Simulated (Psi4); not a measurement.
# SiH (SMILES [SiH]) at UCCSD(T)/cc-pVDZ (density fitting with def2-universal-jkfit, sweep point 3)

What is the vertical doublet–quartet gap of SiH at UCCSD(T)/cc-pVDZ (density fitting with def2-universal-jkfit, sweep point 3)? The job is set up through a Python script.

Program for the calculation: Psi4 1.11.

2 further runs of the same task are left out: 2 set aside as unsound or not needed.

**Experimental background.**

Silylidyne, SiH: measured properties of the free radical

All values refer to the gas-phase diatomic molecule and, apart from the plasma measurement, describe its ground state. All are taken from reference works.

Electronic spectroscopy gives the rotational constant of the X ²Π state, B_e = 7.500 cm⁻¹ [5]. For ²⁸SiH this constant corresponds to the compiled bond lengths, which are 1.520 Å [2] and 1.521 Å [3].

For the vibration, molecular spectroscopy gives a harmonic wavenumber ω_e of 2045 cm⁻¹ for ²⁸SiH [4], while another compilation has 2041.8 cm⁻¹ [2]. Both are harmonic constants, so they compare directly with a calculated harmonic frequency and not with an anharmonic fundamental.

Laser-induced fluorescence detects the radical in silane or disilane plasmas, where it is excited from X ²Π to A ²Δ at 413 nm [6]. This corresponds to a photon energy of about 3.0 eV.

The compiled dissociation energy D₀ is 3.06 eV [4]. It is counted from the lowest vibrational level, so a well depth calculated without zero-point energy should be larger by roughly 0.13 eV, which far exceeds the last digit quoted.

Compiled thermochemical data give an enthalpy of formation from the elements of 376.6 ± 8.4 kJ/mol at 298 K [1]. That uncertainty, nearly 0.1 eV, limits how closely the value can test a calculated energy.

Sources

[1] a printed reference work, on enthalpies of formation of free radicals
[2] a printed reference work, on ab initio calculations of small molecule properties
[3] a printed reference work, on bond force constants and lengths of diatomic molecules
[4] a printed reference work, on spectroscopic constants of diatomic molecules
[5] a printed reference work, on spectroscopic constants of diatomic molecules
[6] a printed reference work, on laser-induced fluorescence detection of plasma species

The runs below aren't set against these values.

**1. The structure to begin with**

The species is SiH (2 atoms), meant as a doublet with charge 0. As SMILES, `[SiH]`. Geometry: relaxed at GFN2-xTB.

Bond lengths: Si1–H2 1.517 Å.

**2. A single-point energy at UCCSD(T)/cc-pVDZ (density fitting with def2-universal-jkfit, sweep point 3)**

Contents of run.py:

```python
import psi4

psi4.set_memory('1600 MB')
psi4.set_num_threads(1)
psi4.core.set_output_file('psi4.out', False)

molecule = psi4.geometry("""
0 2
Si     0.00000000     0.00000000     0.00000000
H      0.00000000     0.00000000     2.86588305
units au
symmetry c1
""")

options = {'basis': 'cc-pVDZ', 'reference': 'uhf', 'puream': True, 'scf_type': 'df', 'num_frozen_docc': 5, 'df_basis_scf': 'def2-universal-jkfit', 'maxiter': 150}
psi4.set_options(options)

energy_value, wavefunction = psi4.energy("ccsd(t)", return_wfn=True)
print(f'total energy {energy_value:.8f} hartree = {energy_value * 27.211386:.5f} eV')
```

Run with:

```console
$ python run.py
```

psi4.out:

```text
[...]
  Running in c1 symmetry.
[...]
  Nuclear repulsion =    4.885056283088733
[...]
  Multiplicity = 2
[...]
  Nalpha       = 8
  Nbeta        = 7
[...]
    Number of basis functions: 23
[...]
   @DF-UHF iter   1:  -289.42160470216658   -5.92755e-01   3.21275e-03 DIIS/ADIIS
[...]
   @DF-UHF iter  11:  -289.42918678190915   -2.78533e-12   8.77539e-09 DIIS
[...]
   @S^2 Observed:                7.660798630E-01
[...]
    Orbital Energies [Eh]
    ---------------------
    Alpha Occupied:
       1A    -68.808632     2A     -6.153862     3A     -4.262984
       4A     -4.254453     5A     -4.251817     6A     -0.658082
       7A     -0.386089     8A     -0.294463
    Alpha Virtual:
       9A      0.004425    10A      0.175132    11A      0.365619
      12A      0.445913    13A      0.448539    14A      0.480631
      15A      0.509603    16A      0.518410    17A      0.520110
      18A      0.533611    19A      0.631529    20A      0.992521
      21A      1.677702    22A      1.680446    23A      2.153643
[...]
  @DF-UHF Final Energy:  -289.42918678190915
   => Energetics <=
    Nuclear Repulsion Energy =              4.8850562830887325
    One-Electron Energy =                -410.9005036114783138
    Two-Electron Energy =                 116.5862605464804460
    Total Energy =                       -289.4291867819091522
  UHF NO Occupations:
  HONO-2 :    6  A 1.9999169
  HONO-1 :    7  A 1.9920119
[...]
 Multipole Moments:
 ------------------------------------------------------------------------------------
     Multipole            Electronic (a.u.)      Nuclear  (a.u.)        Total (a.u.)
 ------------------------------------------------------------------------------------
 L = 1.  Multiply by 2.5417464519 to convert [e a0] to [Debye]
 Dipole X            :          0.0000000            0.0000000            0.0000000
 Dipole Y            :         -0.0000000            0.0000000           -0.0000000
 Dipole Z            :         -1.2580134            1.3711443            0.1131310
 Magnitude           :                                                    0.1131310
[...]
      * MP2 total energy                      = -289.493978471918354
[...]
      * CCSD total energy                     = -289.518328688037514
[...]
      * CCSD(T) total energy                     = -289.519985352960077
```

The script printed:

```text
total energy -289.51998535 hartree = -7878.24008 eV
```

Wall time 5.1 s (1 thread of Intel Xeon Platinum 8488C (Sapphire Rapids), shared host); peak memory 0.27 GiB.

**3. The quartet**

Contents of hsi.py:

```python
import psi4

psi4.set_memory(1600000000)
psi4.set_num_threads(1)
psi4.set_output_file('run.log', False)

m = psi4.geometry("""
0 4
Si     0.00000000     0.00000000     0.00000000
H      0.00000000     0.00000000     2.86588305
units au
symmetry c1
""")

psi4.set_options({
    'basis': 'cc-pVDZ',
    'reference': 'uhf',
    'puream': True,
    'scf_type': 'df',
    'num_frozen_docc': 5,
    'df_basis_scf': 'def2-universal-jkfit',
    'maxiter': 150,
})

e_tot, wfn = psi4.energy("ccsd(t)", return_wfn=True)
print(f'ccsd(t) energy: {e_tot:.10f} Eh')
for k, v in sorted(psi4.core.scalar_variables().items()):
    print(f'{k:45s} {v:18.10f}')
```

Run with:

```console
$ python hsi.py
```

run.log:

```text
[...]
  Running in c1 symmetry.
[...]
  Nuclear repulsion =    4.885056283088733
[...]
  Multiplicity = 4
[...]
  Nalpha       = 9
  Nbeta        = 6
[...]
    Number of basis functions: 23
[...]
   @DF-UHF iter   1:  -289.38132085513007   -5.52471e-01   3.70668e-03 DIIS/ADIIS
[...]
   @DF-UHF iter  11:  -289.39395488663808   -2.16005e-12   9.89664e-09 DIIS
[...]
   @S^2 Observed:                3.752502433E+00
[...]
    Orbital Energies [Eh]
    ---------------------
    Alpha Occupied:
       1A    -68.813651     2A     -6.164635     3A     -4.273264
       4A     -4.273264     5A     -4.266708     6A     -0.723024
       7A     -0.470179     8A     -0.319752     9A     -0.319752
    Alpha Virtual:
      10A      0.135003    11A      0.351637    12A      0.404308
      13A      0.429322    14A      0.429322    15A      0.475861
      16A      0.475861    17A      0.477911    18A      0.477911
      19A      0.589354    20A      0.945612    21A      1.634148
      22A      1.634148    23A      2.112207
[...]
  @DF-UHF Final Energy:  -289.39395488663808
   => Energetics <=
    Nuclear Repulsion Energy =              4.8850562830887325
    One-Electron Energy =                -410.7230827842274721
    Two-Electron Energy =                 116.4440716145006434
    Total Energy =                       -289.3939548866380846
  UHF NO Occupations:
  HONO-2 :    7  A 1.0000000
  HONO-1 :    8  A 1.0000000
[...]
 Multipole Moments:
 ------------------------------------------------------------------------------------
     Multipole            Electronic (a.u.)      Nuclear  (a.u.)        Total (a.u.)
 ------------------------------------------------------------------------------------
 L = 1.  Multiply by 2.5417464519 to convert [e a0] to [Debye]
 Dipole X            :          0.0000000            0.0000000            0.0000000
 Dipole Y            :         -0.0000000            0.0000000           -0.0000000
 Dipole Z            :         -1.5025745            1.3711443           -0.1314301
 Magnitude           :                                                    0.1314301
[...]
      * MP2 total energy                      = -289.443809965789342
[...]
      * CCSD total energy                     = -289.461348148071636
[...]
      * CCSD(T) total energy                     = -289.462932029085096
```

Wall time 4.8 s (1 thread of Intel Xeon Platinum 8488C (Sapphire Rapids), shared host); peak memory 0.27 GiB.

**4. Summary of results**

At UCCSD(T)/cc-pVDZ (density fitting with def2-universal-jkfit, sweep point 3), 5 core orbitals frozen:

| quantity | value |
| --- | --- |
| doublet: total energy | -289.51999 Eh |
| doublet: HOMO energy (Hartree–Fock orbitals) (highest over α and β) | -8.01 eV |
| doublet: LUMO energy (Hartree–Fock orbitals) (lowest over α and β) | 0.12 eV |
| doublet: correlation energy (5 core orbitals frozen) | -90.8 mEh |
| doublet: (T) correction | -1.66 mEh |
| doublet: ⟨S²⟩ of the reference determinant | 0.766 |
| doublet: T1 diagnostic | 0.023 |
| quartet: total energy | -289.46293 Eh |
| quartet: HOMO energy (Hartree–Fock orbitals) (highest over α and β) | -8.70 eV |
| quartet: LUMO energy (Hartree–Fock orbitals) (lowest over α and β) | -0.40 eV |
| quartet: correlation energy (5 core orbitals frozen) | -69.0 mEh |
| quartet: (T) correction | -1.58 mEh |
| quartet: ⟨S²⟩ of the reference determinant | 3.753 |
| quartet: T1 diagnostic | 0.040 |
| vertical energy of the quartet above the doublet | 1.553 eV |

**Reading.** At this shape the quartet lies 1.55 eV (36 kcal/mol) above the doublet. The triples (doublet) make up 1.8 % of the correlation energy. The triples (quartet) make up 2.3 % of the correlation energy.
